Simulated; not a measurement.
# CdS (wurtzite): the structure under pressure, part 2 of 4

The task, for CdS (wurtzite): follow the structure under pressure; the runs are relaxing cell and atoms and phonons.

DFT PBEsol, scalar-relativistic, plane waves, PAW. Earlier steps stand in the parts before.

## Step 4: Cell and atoms relaxed at 2 GPa

It takes the final geometry of step 3.

input.yaml

```yaml
crystal:
  lattice:
    - [4.1022355246, 0.0, 0.0]
    - [-2.0511177623, 3.5526401766, 0.0]
    - [0.0, 0.0, 6.6750239006]
  atoms:
    - { symbol: Cd, position: [0.3333333333, 0.6666666667, 0.0002424624] }
    - { symbol: Cd, position: [0.6666666667, 0.3333333333, 0.5002424624] }
    - { symbol: S, position: [0.3333333333, 0.6666666667, 0.3767575376] }
    - { symbol: S, position: [0.6666666667, 0.3333333333, 0.8767575376] }
scf:
  occupations: { method: fixed }
output:
  forces: true
  stress: true
  eigenvalues: true
hamiltonian:
  xc: pbesol
basis:
  ecutwfc: 500
kpoints:
  mp_grid: { grid: [9, 9, 6] }
relax:
  f_tol: 0.001
  max_steps: 60
  cell: { stress_tol: 0.005, p_target: 2 }
```

Started as:

```
$ dft run input.yaml --threads 4 --pin off --max-ram 10240MiB --backend cpu --events-out ev --progress --plain --runs-dir out
```

What it wrote:

```text
Warning: RAYON_NUM_THREADS=4 ignored (pool sized by the plan → 4); use --threads N
Engine: dft, aarch64-unknown-linux-gnu
Pseudopotentials: kind: paw
Pseudopotential: Cd, paw, valence charge 20, recommended cutoff 420 eV (normal), Cd.paw
Pseudopotential: S, paw, valence charge 6, recommended cutoff 420 eV (normal), S.paw
Functional definition: PBEsol
  exchange = pbesol_x
  correlation = pbesol_c
Crystal: 4 atoms, lattice volume = 97.280 Å³
Basis set: ecut = 500 eV, 2539 PW (Γ), exchange–correlation on 60×60×100 points (8 copies of the dense FFT grid, shifted against one another)
Bands: 32, of which v1, the nominal top of the filled ones, is band 26 counted from 1 (25 counted from 0)
Symmetry: 12 space group operations
Space group: P63mc (ITA 186), of the structure as read, at distance tolerance 4.6e-5 Å
k-points: 48 of 486 (time reversal used)
Non-local potential: Cd, projectors of the file, l = 0: 3, l = 1: 2, l = 2: 2, l = 3: 1
Non-local potential: S, projectors of the file, l = 0: 2, l = 1: 2, l = 2: 2
PAW form: soft (Blöchl's): semilocal exchange-correlation on the pseudo side does not see the compensation charge
PAW frozen core: Cd, regenerated for the run's functional, and the local potential with it (the file was generated under x = pbe(κ = 0.804, μ = 0.2195149727645171), c = pbe(β = 0.06672455060314922))
PAW frozen core: S, regenerated for the run's functional, and the local potential with it (the file was generated under x = pbe(κ = 0.804, μ = 0.2195149727645171), c = pbe(β = 0.06672455060314922))
PAW one-centre angular grid: Cd, 590 points (default); XC on 64 Gauss nodes
PAW one-centre angular grid: S, 110 points (default); XC on 64 Gauss nodes
Initial density: superposition of atomic densities (neutral atoms: chi_scale 0, normalization atom), corrected by the library's trained network
Initial wavefunctions: pseudopotential atomic-orbital guess
Functional: x = pbesol(κ = 0.804, μ = 0.12345679012345678), c = pbesol(β = 0.046)
SCF iter   1: F=—  HF=-18140.461630 eV  |F-HF|=—  |Δ(HF+E_count)|=         —  Δρ=5.29e-3  dr2=3.57e-2  ethr=1.77e-3  ⟨swp⟩=4.9  Hψ=5214  notcnv=0  defer=188
preconditioner: auto → Resta (q_TF=auto, 2.458 Å⁻¹)  ε∞=4.8  [insulator: Δε(μ)=1.061 eV  Ē_g=11.616 eV  n_scr=22 (ndim 8)  ℏωp=22.6 eV  f_vac=0.122  ε∞_Penn≈4.8]
SCF iter   2: F=—  HF=-18140.452932 eV  |F-HF|=—  |Δ(HF+E_count)|=   8.70e-3  Δρ=1.98e-3  dr2=6.16e-3  ethr=6.86e-5  ⟨swp⟩=3.0  Hψ=2861  notcnv=0  defer=190
SCF iter   3: F=—  HF=-18140.451385 eV  |F-HF|=—  |Δ(HF+E_count)|=   1.55e-3  Δρ=4.82e-4  dr2=2.66e-4  ethr=1.18e-5  ⟨swp⟩=2.0  Hψ=2352  notcnv=0  defer=190
SCF iter   4: F=—  HF=-18140.451450 eV  |F-HF|=—  |Δ(HF+E_count)|=   6.45e-5  Δρ=2.09e-4  dr2=5.98e-5  ethr=5.12e-7  ⟨swp⟩=2.2  Hψ=2285  notcnv=0  defer=190
SCF iter   5: F=—  HF=-18140.451474 eV  |F-HF|=—  |Δ(HF+E_count)|=   2.36e-5  Δρ=4.89e-5  dr2=3.15e-6  ethr=1.15e-7  ⟨swp⟩=2.6  Hψ=2488  notcnv=0  defer=80
SCF iter   6: F=—  HF=-18140.451480 eV  |F-HF|=—  |Δ(HF+E_count)|=   6.49e-6  Δρ=1.28e-5  dr2=2.30e-7  ethr=6.05e-9  ⟨swp⟩=2.0  Hψ=2316  notcnv=0  defer=115
SCF iter   7: F=-18140.451481 eV  HF=-18140.451481 eV  |F-HF|=2.80e-8  |Δ(HF+E_count)|=   5.59e-7  Δρ=2.93e-6  dr2=1.18e-8  ethr=1.92e-10  ⟨swp⟩=9.3  Hψ=7814  notcnv=0
SCF 1 converged in 7 iterations: F = -18140.451481 eV  dr2 = 1.18e-8
relax step   1: F+E_penalty+E_count = -18140.45148062 eV  Δ(F+E_penalty+E_count) = +0.000e0 eV  max|allowed force component| = 7.732e-4 eV/Å  Δτ_max = 0.0000 Å  P = +0.997 GPa  Ω = 97.280 Å³  (7 SCF iters, dr2 threshold 1.00e-7 eV, accepted)
Crystal: 4 atoms, lattice volume = 95.758 Å³
Basis set: ecut = 500 eV, 2431 PW (Γ), exchange–correlation on 60×60×100 points (8 copies of the dense FFT grid, shifted against one another)
Initial density: handed on by an earlier stage of this run
Initial wavefunctions: those handed on with the density
iter 1 solved again at ethr=5.64e-7 eV; its pass at ethr=3.10e-3 eV (dr2=2.93e-4 eV) is discarded
SCF iter   1: F=—  HF=-18140.437128 eV  |F-HF|=—  |Δ(HF+E_count)|=         —  Δρ=4.97e-4  dr2=3.03e-4  ethr=5.64e-7  ⟨swp⟩=1.8  Hψ=6392  notcnv=0  defer=189
preconditioner: auto → Resta (q_TF=auto, 2.464 Å⁻¹)  ε∞=4.8  [insulator: Δε(μ)=1.164 eV  Ē_g=11.718 eV  n_scr=22 (ndim 8)  ℏωp=22.8 eV  f_vac=0.101  ε∞_Penn≈4.8]
SCF iter   2: F=—  HF=-18140.437047 eV  |F-HF|=—  |Δ(HF+E_count)|=   8.06e-5  Δρ=2.14e-4  dr2=6.55e-5  ethr=5.64e-7  ⟨swp⟩=2.0  Hψ=1744  notcnv=0  defer=189
SCF iter   3: F=—  HF=-18140.437041 eV  |F-HF|=—  |Δ(HF+E_count)|=   6.13e-6  Δρ=7.56e-5  dr2=8.44e-6  ethr=1.26e-7  ⟨swp⟩=2.0  Hψ=1744  notcnv=0  defer=189
SCF iter   4: F=—  HF=-18140.437045 eV  |F-HF|=—  |Δ(HF+E_count)|=   4.05e-6  Δρ=2.86e-5  dr2=1.05e-6  ethr=1.62e-8  ⟨swp⟩=3.0  Hψ=2400  notcnv=0  defer=190
SCF iter   5: F=-18140.437046 eV  HF=-18140.437046 eV  |F-HF|=1.41e-7  |Δ(HF+E_count)|=   7.38e-7  Δρ=8.95e-6  dr2=7.01e-8  ethr=7.69e-10  ⟨swp⟩=8.9  Hψ=7750  notcnv=0
SCF 2 converged in 5 iterations: F = -18140.437046 eV  dr2 = 7.01e-8
relax step   2: F+E_penalty+E_count = -18140.43704583 eV  Δ(F+E_penalty+E_count) = +1.443e-2 eV  max|allowed force component| = 9.335e-4 eV/Å  Δτ_max = 0.0000 Å  P = +2.073 GPa  Ω = 95.758 Å³  energy of the carried Pulay correction = +7.773e-5 eV  (5 SCF iters, dr2 threshold 4.00e-7 eV, accepted)
Crystal: 4 atoms, lattice volume = 95.860 Å³
Basis set: ecut = 500 eV, 2455 PW (Γ), exchange–correlation on 60×60×100 points (8 copies of the dense FFT grid, shifted against one another)
iter 1 solved again at ethr=7.45e-9 eV; its pass at ethr=3.10e-3 eV (dr2=3.87e-6 eV) is discarded
SCF iter   1: F=—  HF=-18140.438343 eV  |F-HF|=—  |Δ(HF+E_count)|=         —  Δρ=4.07e-5  dr2=1.60e-6  ethr=7.45e-9  ⟨swp⟩=2.0  Hψ=6240  notcnv=0  defer=80
preconditioner: auto → Resta (q_TF=auto, 2.464 Å⁻¹)  ε∞=4.8  [insulator: Δε(μ)=1.158 eV  Ē_g=11.715 eV  n_scr=22 (ndim 8)  ℏωp=22.8 eV  f_vac=0.104  ε∞_Penn≈4.8]
SCF iter   2: F=—  HF=-18140.438334 eV  |F-HF|=—  |Δ(HF+E_count)|=   9.14e-6  Δρ=1.90e-5  dr2=3.22e-7  ethr=3.07e-9  ⟨swp⟩=2.0  Hψ=1751  notcnv=0  defer=80
SCF iter   3: F=—  HF=-18140.438334 eV  |F-HF|=—  |Δ(HF+E_count)|=   5.36e-8  Δρ=6.17e-6  dr2=3.36e-8  ethr=6.19e-10  ⟨swp⟩=2.0  Hψ=1750  notcnv=0  defer=80
SCF iter   4: F=-18140.438334 eV  HF=-18140.438334 eV  |F-HF|=7.39e-10  |Δ(HF+E_count)|=  8.48e-10  Δρ=2.04e-6  dr2=5.19e-9  ethr=3.52e-11  ⟨swp⟩=7.3  Hψ=7143  notcnv=0
SCF 3 converged in 4 iterations: F = -18140.438334 eV  dr2 = 5.19e-9
relax step   3: F+E_penalty+E_count = -18140.43833419 eV  Δ(F+E_penalty+E_count) = -1.288e-3 eV  max|allowed force component| = 1.051e-3 eV/Å  Δτ_max = 0.0002 Å  P = +1.998 GPa  Ω = 95.860 Å³  energy of the carried Pulay correction = +7.250e-5 eV  (4 SCF iters, dr2 threshold 1.83e-8 eV, accepted)
Crystal: 4 atoms, lattice volume = 95.858 Å³
iter 1 solved again at ethr=1.75e-10 eV; its pass at ethr=3.10e-3 eV (dr2=9.12e-8 eV) is discarded
SCF iter   1: F=—  HF=-18140.438321 eV  |F-HF|=—  |Δ(HF+E_count)|=         —  Δρ=1.24e-5  dr2=7.22e-8  ethr=1.75e-10  ⟨swp⟩=2.9  Hψ=6336  notcnv=0  defer=2
SCF iter   2: F=—  HF=-18140.438312 eV  |F-HF|=—  |Δ(HF+E_count)|=   8.65e-6  Δρ=6.74e-6  dr2=2.45e-8  ethr=1.39e-10  ⟨swp⟩=2.0  Hψ=2243  notcnv=0  defer=2
SCF iter   3: F=—  HF=-18140.438312 eV  |F-HF|=—  |Δ(HF+E_count)|=  5.82e-11  Δρ=1.20e-6  dr2=1.72e-9  ethr=4.71e-11  ⟨swp⟩=2.3  Hψ=2227  notcnv=0  defer=2
SCF iter   4: F=—  HF=-18140.438312 eV  |F-HF|=—  |Δ(HF+E_count)|=  2.36e-10  Δρ=5.18e-7  dr2=2.32e-10  ethr=3.30e-12  ⟨swp⟩=2.5  Hψ=2595  notcnv=0  defer=2
SCF iter   5: F=-18140.438312 eV  HF=-18140.438312 eV  |F-HF|=1.46e-11  |Δ(HF+E_count)|=  9.82e-11  Δρ=1.27e-7  dr2=1.59e-11  ethr=1.00e-12  ⟨swp⟩=6.9  Hψ=7013  notcnv=0
SCF 4 converged in 5 iterations: F = -18140.438312 eV  dr2 = 1.59e-11
relax step   4: F+E_penalty+E_count = -18140.43831222 eV  Δ(F+E_penalty+E_count) = +2.196e-5 eV  max|allowed force component| = 6.870e-4 eV/Å  Δτ_max = 0.0002 Å  P = +1.999 GPa  Ω = 95.858 Å³  energy of the carried Pulay correction = +7.259e-5 eV  (5 SCF iters, dr2 threshold 6.90e-11 eV, accepted)
Initial wavefunctions: pseudopotential atomic-orbital guess (no wavefunctions were taken with the density)
iter 1 solved again at ethr=1.15e-7 eV; its pass at ethr=3.10e-3 eV (dr2=6.00e-5 eV) is discarded
SCF iter   1: F=—  HF=-18140.438248 eV  |F-HF|=—  |Δ(HF+E_count)|=         —  Δρ=1.09e-5  dr2=1.17e-8  ethr=1.15e-7  ⟨swp⟩=3.0  Hψ=9138  notcnv=0  defer=189
eigensolver tolerance schedule: the retry pair's looser diagonalisation over-reported the residual by 5120.36 of it (diagonalisation noise at 0.24 of the residual, at the tolerance the schedule requests for it); recorded, not acted on — ethr = c·dr2/N_el stays at c = 1.0e-1
preconditioner: auto → Resta (q_TF=auto, 2.464 Å⁻¹)  ε∞=4.8  [insulator: Δε(μ)=1.158 eV  Ē_g=11.716 eV  n_scr=22 (ndim 8)  ℏωp=22.8 eV  f_vac=0.104  ε∞_Penn≈4.8]
SCF iter   2: F=—  HF=-18140.438241 eV  |F-HF|=—  |Δ(HF+E_count)|=   6.30e-6  Δρ=5.40e-6  dr2=3.72e-9  ethr=2.25e-11  ⟨swp⟩=2.9  Hψ=2861  notcnv=0  defer=187
SCF iter   3: F=—  HF=-18140.438241 eV  |F-HF|=—  |Δ(HF+E_count)|=   7.17e-9  Δρ=1.28e-6  dr2=1.83e-10  ethr=7.14e-12  ⟨swp⟩=2.0  Hψ=2706  notcnv=0  defer=187
SCF iter   4: F=—  HF=-18140.438241 eV  |F-HF|=—  |Δ(HF+E_count)|=  2.73e-10  Δρ=1.09e-7  dr2=5.43e-12  ethr=3.51e-13 (applied; sched 1.00e-12)  ⟨swp⟩=3.0  Hψ=3311  notcnv=0  defer=187
SCF iter   5: F=—  HF=-18140.438241 eV  |F-HF|=—  |Δ(HF+E_count)|=  3.64e-12  Δρ=2.14e-8  dr2=7.28e-13  ethr=1.04e-14 (applied; sched 1.00e-12)  ⟨swp⟩=2.1  Hψ=2700  notcnv=0  defer=187
SCF iter   6: F=-18140.438241 eV  HF=-18140.438241 eV  |F-HF|=0.00e0  |Δ(HF+E_count)|=    0.00e0  Δρ=1.02e-8  dr2=1.39e-13  ethr=1.00e-12  ⟨swp⟩=9.2  Hψ=7731  notcnv=0
SCF 5 converged in 6 iterations: F = -18140.438241 eV  dr2 = 1.39e-13
relax step   5: F+E_penalty+E_count = -18140.43824123 eV  Δ(F+E_penalty+E_count) = +7.099e-5 eV  max|allowed force component| = 6.875e-4 eV/Å  Δτ_max = 0.0000 Å  P = +1.998 GPa  Ω = 95.858 Å³  stress off target by 2.40e-3 GPa  SCF on the basis re-selected at this cell (its energy is not comparable with the rows above)  (6 SCF iters)
basis re-selected at this cell: Δ(F+E_penalty+E_count) = +7.099e-5 eV, ΔP = -0.001 GPa vs the last step (what re-selecting the basis moved, of the pressure what is left beyond the Pulay correction that the steps carried, after the strain that the cell walked since its last selection, with what the two solves' SCF thresholds leave and, on support functions, any second-order correction that the steps lacked; it is no measure of the basis error at this ecutwfc). This SCF's stress stands 2.40e-3 GPa from its target on what of the cell is left free (relax.cell.stress_tol is 5.00e-3 GPa) and its largest allowed force component is 6.88e-4 eV/Å (relax.f_tol is 1.00e-3 eV/Å): within both
SCF converged after 6 iterations
Free energy (F): -18140.438241 eV
Harris-Foulkes:  -18140.438241 eV  (|F-HF|=0.00e0)
Internal energy: -18140.438241 eV  (E = F + TS)
E sigma→0 (E₀):  -18140.438241 eV
Fermi energy:    7.302032 eV
--- Per-component energies (eV) ---
  E_band       = -997.167467
  E_kinetic    = 1224.645330
  E_local      = -7932.267354  (includes V_loc(G=0)·N_el)
  E_nonlocal   = 130.577886
  E_hartree    = 3643.209030
  E_xc         = -543.470982
  E_vxc        = -617.245349  (∫ρ·V_xc dr)
  E_paw        = -9196.265721  (= ΣΔE_a)
  E_vpaw       = -1089.296077  (= ΣTr[D̂ρ^β])
  E_aug_tail   = 0.000012  (compensation charges beyond the density's cutoff)
  E_ewald      = -5467.674261
  E_core_change = 0.807818  (= ΣΔE_core)
  E_smearing   = -0.000000  (= −TS)
  E_closure    = 0.000000  (closes the sum)
  Σ components = -18140.438241   (vs F -18140.438241, Δ=0.00e0)
--- Forces (eV/Å), atoms counted from 1 ---
  atom   1  Cd    -0.00000000    -0.00000000     0.00068769
  atom   2  Cd     0.00000000     0.00000000     0.00068769
  atom   3  S     -0.00000000    -0.00000000    -0.00068740
  atom   4  S      0.00000000     0.00000000    -0.00068740
  max |Σ_I F_I| component: 5.91e-7 eV/Å
--- Stress (GPa, compression-positive) ---
        1.998699      -0.000000      -0.000000
        0.000000       1.998699      -0.000000
       -0.000000      -0.000000       1.997600
  P = ⅓ Tr σ = 1.9983 GPa (19.983 kbar)
--- Band table (eV; the first three rows and the last of 48) ---
  k-point 0: bands = ["-93.9674", "-93.9674", "-55.0693", "-55.0693", "-55.0693", "-55.0692", "-55.0692", "-55.0685", "-5.3021", "-4.8205", "-0.5381", "-0.5298", "-0.5298", "-0.4363", "-0.4363", "-0.0614", "-0.0614", "0.0432", "0.0432", "0.4137", "2.6261", "6.4798", "6.4798", "7.2465", "7.3020", "7.3020", "8.4599", "10.0183", "13.6532", "13.6532", "13.9390", "14.7882"]
  k-point 1: bands = ["-93.9674", "-93.9674", "-55.0693", "-55.0693", "-55.0692", "-55.0692", "-55.0692", "-55.0685", "-5.2693", "-4.8514", "-0.5255", "-0.5255", "-0.5195", "-0.4446", "-0.4446", "-0.0527", "-0.0527", "0.0379", "0.0379", "0.2431", "2.9625", "6.5312", "6.5312", "6.6663", "7.2428", "7.2428", "8.9922", "10.0572", "13.6720", "13.6808", "13.6808", "14.6408"]
  k-point 2: bands = ["-93.9674", "-93.9674", "-55.0693", "-55.0693", "-55.0692", "-55.0692", "-55.0691", "-55.0687", "-5.1794", "-4.9373", "-0.5123", "-0.5123", "-0.4656", "-0.4656", "-0.4519", "-0.0628", "-0.0301", "-0.0301", "0.0223", "0.0223", "3.7427", "5.7087", "6.6740", "6.6740", "7.0843", "7.0843", "9.7216", "10.1407", "13.2875", "13.7878", "13.7878", "13.9761"]
  k-point 47: bands = ["-93.9674", "-93.9674", "-55.0698", "-55.0698", "-55.0696", "-55.0696", "-55.0688", "-55.0688", "-4.7079", "-4.7079", "-0.3283", "-0.3283", "-0.3083", "-0.3083", "-0.0587", "-0.0587", "-0.0456", "-0.0456", "0.5923", "0.5923", "3.0325", "3.0325", "4.6577", "4.6577", "6.0801", "6.0801", "11.6542", "11.6542", "13.2491", "13.2491", "13.7678", "13.7678"]
--- Relaxed structure (4 steps of the walk, 4 accepted, 1 SCFs on fresh bases) ---
  F+E_penalty+E_count = -18140.43824123 eV   max|allowed force component| = 6.875e-4 eV/Å   (the final SCF, on the basis selected at the relaxed cell)
  cell:  # Å, volume = 95.8578 Å³
    - [4.081709393037954, -3.664754749675227e-33, 1.4315448240918857e-35]
    - [-2.040854696518977, 3.5348640252364305, -3.19528078068534e-35]
    - [4.658726130328433e-35, -4.658726130328433e-35, 6.643741106149038]
  atoms:
    - { symbol: Cd, position: [0.33333333333333326, 0.6666666666666665, 0.0003007793492826464] }
    - { symbol: Cd, position: [0.6666666666666665, 0.33333333333333326, 0.5003007793492826] }
    - { symbol: S, position: [0.33333333333333326, 0.6666666666666665, 0.3766992206507173] }
    - { symbol: S, position: [0.6666666666666665, 0.33333333333333326, 0.8766992206507173] }
```

Wall time 24 s (4 threads of Arm Neoverse V1, shared host); peak memory 0.5 GiB.

Step by step:

| step | energy from step 1 (eV/cell) | largest force component (eV/Å) | pressure (GPa) | volume (Å³) |
| --- | --- | --- | --- | --- |
| 1 | 0.0000 | 0.0008 | 1.00 | 97.28 |
| 2 | 0.0144 | 0.0009 | 2.07 | 95.76 |
| 3 | 0.0131 | 0.0011 | 2.00 | 95.86 |
| 4 | 0.0132 | 0.0007 | 2.00 | 95.86 |
| 5 | 0.0132 | 0.0007 | 2.00 | 95.86 |

Step 1 is the start. Step 5 repeats the geometry before it on a plane-wave basis chosen anew for that cell, so its energy need not be comparable with the rows above.

«Before» is this run's own start.

|  | before | after | change |
| --- | --- | --- | --- |
| a (Å) | 4.102 | 4.082 | -0.5 % |
| b (Å) | 4.102 | 4.082 | -0.5 % |
| c (Å) | 6.675 | 6.644 | -0.5 % |
| volume (Å³/atom) | 24.32 | 23.96 | -1.5 % |
| shortest distance (Å) | 2.508 | 2.496 | -0.5 % |
| space group (0.01 Å) | P6_3mc | P6_3mc | same |

Forces and stress were held to the start's 12 operations: a distortion of lower symmetry was not tested.

(Continued in part 3 of 4.)
